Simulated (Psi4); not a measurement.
# GeO (SMILES [O]=[Ge]): SCAN/cc-pVTZ (sweep point 2)

Aim: the vertical singlet–triplet gap of GeO at SCAN/cc-pVTZ (sweep point 2), from 2 runs. 

The results are computed with Psi4 1.11.

**What is known from experiment.**

Germanium monoxide is a closed-shell diatomic with ten valence electrons, isovalent with CO and SiO, and it has a short, strong and polar multiple bond.

The equilibrium Ge–O distance in the X ¹Σ⁺ ground state, compiled from spectroscopy, is 1.625 Å [2]. Two other reference works give 1.651 Å [3] and 1.650 Å [4] for the gaseous molecule. These are old values, too long by about 0.03 Å, and the shorter distance is the one to set beside a computed equilibrium geometry.

The harmonic wavenumber ωₑ of the ground state is 986.49 cm⁻¹, also a compiled spectroscopic value [2]. The observed stretching fundamental of ⁷⁴Ge¹⁶O in an inert gas matrix is 973 cm⁻¹ [5]. The two are different quantities: anharmonicity lowers the fundamental by roughly 9 cm⁻¹, and the matrix can shift it further. A harmonic calculation therefore belongs beside ωₑ.

For the strength of the bond, reference works give 669 kJ/mol [6] and, in an older compilation, a dissociation energy of 6.89 eV [7]; on a common scale they differ by about 4 kJ/mol. Both are somewhat higher than the later accepted value of roughly 660 kJ/mol. The polarity of the bond appears in a total dipole moment of 3.282 D for the gaseous molecule [1].

The compiled standard entropy of the gas, 219.91 J/(mol K) [8], is an old value, lower than later tables by about 4 J/(mol K).

Sources

[1] a printed reference work, on electric dipole moments of small molecules
[2] a printed reference work, on spectroscopic constants of ground-state diatomic molecules
[3] a printed reference work, on bond energies and lengths of gaseous monoxides
[4] a printed reference work, on bond properties of heteronuclear diatomic molecules
[5] a printed reference work, on vibrational frequencies of diatomic molecules and radicals
[6] a printed reference work, on melting points, boiling points and bond dissociation energies
[7] a printed reference work, on electron affinities and diatomic molecule dissociation energies
[8] a printed reference work, on germanium electrode potentials and thermodynamic data

The runs below aren't set against these values.

### Step 1. Starting point

The species is GeO (2 atoms), meant as a singlet with charge 0. As SMILES, `[O]=[Ge]`. The shape is that of a PBE0-D4/def2-TZVP optimisation.

Bond lengths: O1–Ge2 1.623 Å.

### Step 2. The energy at SCAN/cc-pVTZ (sweep point 2)

job.py reads:

```python
import psi4

psi4.set_memory(1600000000)
psi4.set_num_threads(1)
psi4.set_output_file('psi4.out', False)

mol = psi4.geometry("""
0 1
O      0.00000000     0.00000000    -0.04353929
Ge     0.00000000     0.00000000     3.02267363
units au
symmetry c1
""")

psi4.set_options({
    'basis': 'cc-pVTZ',
    'puream': True,
    'scf_type': 'pk',
    'dft_radial_points': 99,
    'dft_spherical_points': 590,
})

e = psi4.energy('scan', molecule=mol)
print('E =', round(e, 9))
```

Started as:

```bash
python job.py
```

psi4.out:

```text
[...]
  Running in c1 symmetry.
[...]
  Nuclear repulsion =   83.490614213444772
[...]
  Multiplicity = 1
[...]
  Nalpha       = 20
  Nbeta        = 20
[...]
    Number of basis functions: 73
[...]
   @RKS iter   1: -2151.46236622989818   -2.51151e+00   2.66569e-02 ADIIS/DIIS
[...]
   @RKS iter  10: -2152.42893843326465   -1.29612e-08   2.93724e-07 DIIS
[...]
    Orbital Energies [Eh]
    ---------------------
    Doubly Occupied:
       1A   -398.284957     2A    -49.653235     3A    -44.134688
       4A    -44.134688     5A    -44.129879     6A    -18.939876
       7A     -6.187994     8A     -4.339086     9A     -4.339086
      10A     -4.326739    11A     -1.154466    12A     -1.150891
      13A     -1.150889    14A     -1.142729    15A     -1.142729
      16A     -0.879862    17A     -0.430880    18A     -0.289065
      19A     -0.289065    20A     -0.274758
[...]
  @RKS Final Energy: -2152.42893843326465
   => Energetics <=
    Nuclear Repulsion Energy =             83.4906142134447720
    One-Electron Energy =               -3164.8538407184169046
    Two-Electron Energy =                1016.6597962153834942
    DFT Exchange-Correlation Energy =     -87.7255081436755546
    Empirical Dispersion Energy =           0.0000000000000000
    VV10 Nonlocal Energy =                  0.0000000000000000
    Total Energy =                      -2152.4289384332646478
[...]
 Multipole Moments:
 ------------------------------------------------------------------------------------
     Multipole            Electronic (a.u.)      Nuclear  (a.u.)        Total (a.u.)
 ------------------------------------------------------------------------------------
 L = 1.  Multiply by 2.5417464519 to convert [e a0] to [Debye]
 Dipole X            :         -0.0000000            0.0000000           -0.0000000
 Dipole Y            :         -0.0000000            0.0000000           -0.0000000
 Dipole Z            :          3.8922981           -2.7121121            1.1801860
 Magnitude           :                                                    1.1801860
[...]
```

On the terminal:

```text
E = -2152.428938433
```

Wall time 30 s (1 thread of Intel Xeon at 2.70GHz, shared host); peak memory 1.6 GiB.

### Step 3. The triplet, same level

job.py reads:

```python
import psi4

psi4.set_memory(1600000000)
psi4.set_num_threads(1)
psi4.core.set_output_file('geo.out', False)

m = psi4.geometry("""
0 3
O      0.00000000     0.00000000    -0.04353929
Ge     0.00000000     0.00000000     3.02267363
units au
symmetry c1
""")

psi4.set_options({
    'basis': 'cc-pVTZ',
    'reference': 'uks',
    'puream': True,
    'scf_type': 'pk',
    'dft_radial_points': 99,
    'dft_spherical_points': 590,
    'maxiter': 100,
})

E = psi4.energy("scan", molecule=m)
print('E =', round(E, 9))
```

Started as:

```bash
python job.py
```

geo.out:

```text
[...]
  Running in c1 symmetry.
[...]
  Nuclear repulsion =   83.490614213444772
[...]
  Multiplicity = 3
[...]
  Nalpha       = 21
  Nbeta        = 19
[...]
    Number of basis functions: 73
[...]
   @UKS iter   1: -2151.22011001796363   -2.26926e+00   2.73599e-02 DIIS/ADIIS
[...]
   @UKS iter  13: -2152.28973267680567   -4.84015e-08   8.01918e-07 DIIS
[...]
   @S^2 Observed:                2.009415218E+00
[...]
    Orbital Energies [Eh]
    ---------------------
    Alpha Occupied:
       1A   -398.305343     2A    -49.671640     3A    -44.154525
       4A    -44.151794     5A    -44.151099     6A    -18.993754
       7A     -6.207659     8A     -4.360342     9A     -4.355131
      10A     -4.349626    11A     -1.186122    12A     -1.170322
      13A     -1.165794    14A     -1.165178    15A     -1.163507
      16A     -0.936939    17A     -0.486664    18A     -0.348018
      19A     -0.328070    20A     -0.325787    21A     -0.143449
    Alpha Virtual:
      22A     -0.125664    23A      0.004127    24A      0.117934
      25A      0.176381    26A      0.187179    27A      0.197672
[...]
  @UKS Final Energy: -2152.28973267680567
   => Energetics <=
    Nuclear Repulsion Energy =             83.4906142134447720
    One-Electron Energy =               -3163.8103915606852752
    Two-Electron Energy =                1015.7582882219394378
    DFT Exchange-Correlation Energy =     -87.7282435515042067
    Empirical Dispersion Energy =           0.0000000000000000
    VV10 Nonlocal Energy =                  0.0000000000000000
    Total Energy =                      -2152.2897326768056701
[...]
 Multipole Moments:
 ------------------------------------------------------------------------------------
     Multipole            Electronic (a.u.)      Nuclear  (a.u.)        Total (a.u.)
 ------------------------------------------------------------------------------------
 L = 1.  Multiply by 2.5417464519 to convert [e a0] to [Debye]
 Dipole X            :          0.0000000            0.0000000            0.0000000
 Dipole Y            :         -0.0000000            0.0000000           -0.0000000
 Dipole Z            :          3.5807823           -2.7121121            0.8686703
 Magnitude           :                                                    0.8686703
[...]
```

On the terminal:

```text
E = -2152.289732677
```

It took 34 s on 1 thread of Intel Xeon at 2.70GHz, shared host; peak memory 1.6 GiB.

### Step 4. Summary of results

Level: SCAN/cc-pVTZ (sweep point 2).

| quantity | value |
| --- | --- |
| singlet: total energy | -2152.42894 Eh |
| singlet: dipole moment | 3.00 D |
| singlet: HOMO energy | -7.48 eV |
| singlet: LUMO energy | -2.73 eV |
| singlet: HOMO–LUMO gap | 4.75 eV |
| triplet: total energy | -2152.28973 Eh |
| triplet: dipole moment | 2.21 D |
| triplet: HOMO energy (highest over α and β) | -3.90 eV |
| triplet: ⟨S²⟩ | 2.009 |
| vertical energy of the triplet above the singlet | 3.788 eV |

At this shape the triplet lies 3.79 eV (87 kcal/mol) above the singlet.
